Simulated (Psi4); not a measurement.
# OF2 (oxygen difluoride): M06-L/aug-cc-pVTZ (sweep point 9)

What is the vertical ionisation energy of OF2 (oxygen difluoride) at M06-L/aug-cc-pVTZ (sweep point 9)? 

Program for the calculation: Psi4 1.11.

**Experimental background.**

Oxygen difluoride, F₂O: measured properties of the free molecule

Oxygen difluoride is a bent molecule of C₂ᵥ symmetry, in which two equal single bonds join the fluorine atoms to a central oxygen that keeps two lone pairs. All values here are for the gas and come from reference works.

Microwave spectroscopy gives an equilibrium O–F distance of 1.4053 Å and an equilibrium F–O–F angle of 103.07° [6]. Another compilation lists 1.42 Å [5], an older value that is too long by about 0.015 Å. The angle hardly changes between compilations: 103.1° for the effective r₀ structure [4] and 103.2° [5].

Because the two fluorine atoms lie close to the axis of least inertia, the molecule is a near-prolate asymmetric top. Its rotational constants in the ground vibrational level are A₀ = 1.961 cm⁻¹, B₀ = 0.363 cm⁻¹ and C₀ = 0.306 cm⁻¹ [4].

Although the bonds are polar, the total dipole moment is small, listed as 0.297 D [7] and 0.30 D [8]. A further entry of 0.2 D [5] is old and coarse, and is too low.

The bonds are weak, and the molecule lies slightly above its elements in enthalpy. The formation enthalpy of the ideal gas at 0 K is 6.40 ± 0.38 kcal/mol [3]. The standard enthalpy of formation is given as 24.7 kJ/mol [1], or about 5.9 kcal/mol; an older compiled value at 298.15 K is 5.5 kcal/mol [2], which is somewhat low. The step from 6.40 to 5.9 kcal/mol is about what the heat contents of the molecule and its elements require between 0 K and room temperature. Zero-point energy matters here: it raises the 0 K formation enthalpy by roughly 0.7 kcal/mol over the static reaction energy, which is more than the quoted uncertainty.

Sources

[1] a printed reference work, on thermochemical data of elements and inorganic compounds
[2] a printed reference work, on heats and free energies of formation, inorganic compounds
[3] a printed reference work, on enthalpies of formation of small gas molecules
[4] a printed reference work, on rotational constants and geometry of small molecules
[5] a printed reference work, on dipole moments and bond data of small molecules
[6] a printed reference work, on gas-phase molecular structures of inorganic molecules
[7] a printed reference work, on dielectric and surface properties of inorganic substances
[8] a printed reference work, on bond lengths and dipole moments of small molecules

This is context; the session makes no direct comparison.

**1. Starting point**

The species is OF2 (3 atoms), meant as a singlet with charge 0. SMILES: `FOF`. The coordinates come from a GFN2-xTB relaxation.

Bond lengths: F1–O2 1.366 Å, O2–F3 1.366 Å. Angles: F1–O2–F3 106.0°.

**2. The energy at M06-L/aug-cc-pVTZ (sweep point 9)**

Input file calc.py:

```python
import psi4

psi4.set_memory('1600 MB')
psi4.set_num_threads(1)
psi4.core.set_output_file('f2o.out', False)

mol = psi4.geometry("""
0 1
F      1.80693722    -0.62461118     0.92766655
O      0.00137950     1.02971177     0.11351585
F     -1.80831672    -0.40510059    -1.04118240
units au
symmetry c1
""")

psi4.set_options(dict(reference='rks', puream=True, scf_type='pk', dft_radial_points=99, dft_spherical_points=590))

e, wfn = psi4.energy('m06-l/aug-cc-pVTZ', return_wfn=True)
print(f'total energy {e:.8f} hartree = {e * 27.211386:.5f} eV')
for k, v in sorted(psi4.core.scalar_variables().items()):
    print(f'{k:45s} {v:18.10f}')
```

Command:

```bash
$ python calc.py
```

f2o.out:

```text
[...]
  Running in c1 symmetry.
[...]
  Nuclear repulsion =   75.433387308923216
[...]
  Multiplicity = 1
[...]
  Nalpha       = 13
  Nbeta        = 13
[...]
    Number of basis functions: 138
[...]
   @RKS iter   1:  -274.69654365753098   -2.76765e-01   2.16822e-03 DIIS/ADIIS
[...]
   @RKS iter   9:  -274.71785895072827   -1.15791e-08   5.89689e-08 DIIS
[...]
    Orbital Energies [Eh]
    ---------------------
    Doubly Occupied:
       1A    -24.592210     2A    -24.592013     3A    -19.186144
       4A     -1.334570     5A     -1.221456     6A     -0.911003
       7A     -0.602675     8A     -0.542518     9A     -0.510504
      10A     -0.419017    11A     -0.409010    12A     -0.406628
      13A     -0.281614
[...]
  @RKS Final Energy:  -274.71785895072827
   => Energetics <=
    Nuclear Repulsion Energy =             75.4333873089232156
    One-Electron Energy =                -531.3932396840841648
    Two-Electron Energy =                 210.5224353110979507
    DFT Exchange-Correlation Energy =     -29.2804418866652547
    Empirical Dispersion Energy =           0.0000000000000000
    VV10 Nonlocal Energy =                  0.0000000000000000
    Total Energy =                       -274.7178589507282709
[...]
 Multipole Moments:
 ------------------------------------------------------------------------------------
     Multipole            Electronic (a.u.)      Nuclear  (a.u.)        Total (a.u.)
 ------------------------------------------------------------------------------------
 L = 1.  Multiply by 2.5417464519 to convert [e a0] to [Debye]
 Dipole X            :         -0.0191908            0.0249991            0.0058083
 Dipole Y            :         -0.3722558            0.4617161            0.0894603
 Dipole Z            :         -0.0000000           -0.0000000           -0.0000000
 Magnitude           :                                                    0.0896487
[...]
```

The script printed:

```text
total energy -274.71785895 hartree = -7475.45370 eV
CURRENT ENERGY                                   -274.7178589507
CURRENT REFERENCE ENERGY                         -274.7178589507
DD SOLVATION ENERGY                                 0.0000000000
DFT FUNCTIONAL TOTAL ENERGY                      -274.7178589507
DFT TOTAL ENERGY                                 -274.7178589507
DFT VV10 ENERGY                                     0.0000000000
DFT XC ENERGY                                     -29.2804418867
GRID ELECTRONS ALPHA                               13.0000001691
GRID ELECTRONS BETA                                13.0000001691
GRID ELECTRONS TOTAL                               26.0000003382
NUCLEAR REPULSION ENERGY                           75.4333873089
ONE-ELECTRON ENERGY                              -531.3932396841
PCM POLARIZATION ENERGY                             0.0000000000
PE ENERGY                                           0.0000000000
SCF ITERATION ENERGY                             -274.7178589507
SCF ITERATIONS                                      9.0000000000
SCF TOTAL ENERGY                                 -274.7178589507
TWO-ELECTRON ENERGY                               210.5224353111
XC GRID RADIAL POINTS                              99.0000000000
XC GRID SPHERICAL POINTS                          590.0000000000
XC GRID TOTAL POINTS                           172617.0000000000
```

Run time: 25 s. Hardware: 1 thread of Intel Xeon Platinum 8488C (Sapphire Rapids), shared host; peak memory 1 GiB.

**3. The doublet cation at the same level**

Input file job.py:

```python
import psi4

psi4.set_memory('1600 MB')
psi4.set_num_threads(1)
psi4.core.set_output_file('output.dat', False)

mol = psi4.geometry("""
1 2
F      1.80693722    -0.62461118     0.92766655
O      0.00137950     1.02971177     0.11351585
F     -1.80831672    -0.40510059    -1.04118240
units bohr
symmetry c1
""")

psi4.set_options({
    'basis': 'aug-cc-pVTZ',
    'reference': 'uks',
    'puream': True,
    'scf_type': 'pk',
    'dft_radial_points': 99,
    'dft_spherical_points': 590,
    'maxiter': 150,
})

e_tot, wfn = psi4.energy("m06-l", molecule=mol, return_wfn=True)
print('E =', round(e_tot, 9))
```

Command:

```bash
$ python job.py
```

output.dat:

```text
[...]
  Running in c1 symmetry.
[...]
  Nuclear repulsion =   75.433387308923216
[...]
  Multiplicity = 2
[...]
  Nalpha       = 13
  Nbeta        = 12
[...]
    Number of basis functions: 138
[...]
   @UKS iter   1:  -274.17493609896417    2.44842e-01   3.44055e-03 ADIIS/DIIS
[...]
   @UKS iter  10:  -274.25689526109608   -4.80365e-08   4.15036e-07 DIIS
[...]
   @S^2 Observed:                7.544080115E-01
[...]
    Orbital Energies [Eh]
    ---------------------
    Alpha Occupied:
       1A    -25.004287     2A    -25.004020     3A    -19.673988
       4A     -1.739376     5A     -1.605879     6A     -1.326748
       7A     -0.995161     8A     -0.937133     9A     -0.932489
      10A     -0.808381    11A     -0.786212    12A     -0.776731
      13A     -0.719420
    Alpha Virtual:
      14A     -0.514987    15A     -0.473766    16A     -0.157875
      17A     -0.115559    18A     -0.114751    19A     -0.113434
      20A     -0.040300    21A     -0.035091    22A     -0.031514
      23A     -0.019886    24A     -0.019186    25A      0.050725
[...]
  @UKS Final Energy:  -274.25689526109608
   => Energetics <=
    Nuclear Repulsion Energy =             75.4333873089232156
    One-Electron Energy =                -521.1459239511614214
    Two-Electron Energy =                 200.2532796773319319
    DFT Exchange-Correlation Energy =     -28.7976382961897812
    Empirical Dispersion Energy =           0.0000000000000000
    VV10 Nonlocal Energy =                  0.0000000000000000
    Total Energy =                       -274.2568952610960764
[...]
 Multipole Moments:
 ------------------------------------------------------------------------------------
     Multipole            Electronic (a.u.)      Nuclear  (a.u.)        Total (a.u.)
 ------------------------------------------------------------------------------------
 L = 1.  Multiply by 2.5417464519 to convert [e a0] to [Debye]
 Dipole X            :         -0.0104066            0.0249991            0.0145925
 Dipole Y            :         -0.2076361            0.4617161            0.2540800
 Dipole Z            :         -0.0000000           -0.0000000           -0.0000000
 Magnitude           :                                                    0.2544987
[...]
```

The script printed:

```text
E = -274.256895261
```

It took 41 s on 1 thread of Intel Xeon Platinum 8488C (Sapphire Rapids), shared host; peak memory 1 GiB.

**4. Results**

At M06-L/aug-cc-pVTZ (sweep point 9):

| quantity | value |
| --- | --- |
| singlet OF2: total energy | -274.71786 Eh |
| singlet OF2: dipole moment | 0.23 D |
| singlet OF2: HOMO energy | -7.66 eV |
| singlet OF2: LUMO energy | -2.93 eV |
| singlet OF2: HOMO–LUMO gap | 4.73 eV |
| doublet cation: total energy | -274.25690 Eh |
| doublet cation: HOMO energy (highest over α and β) | -19.58 eV |
| doublet cation: LUMO energy (lowest over α and β) | -17.39 eV |
| doublet cation: ⟨S²⟩ | 0.754 |
| vertical ionisation energy (to the doublet cation) | 12.543 eV |

Removing an electron at fixed nuclei costs 12.54 eV (1210 kJ/mol). The negative HOMO energy of the first species, 7.66 eV, lies 4.88 eV below that difference.
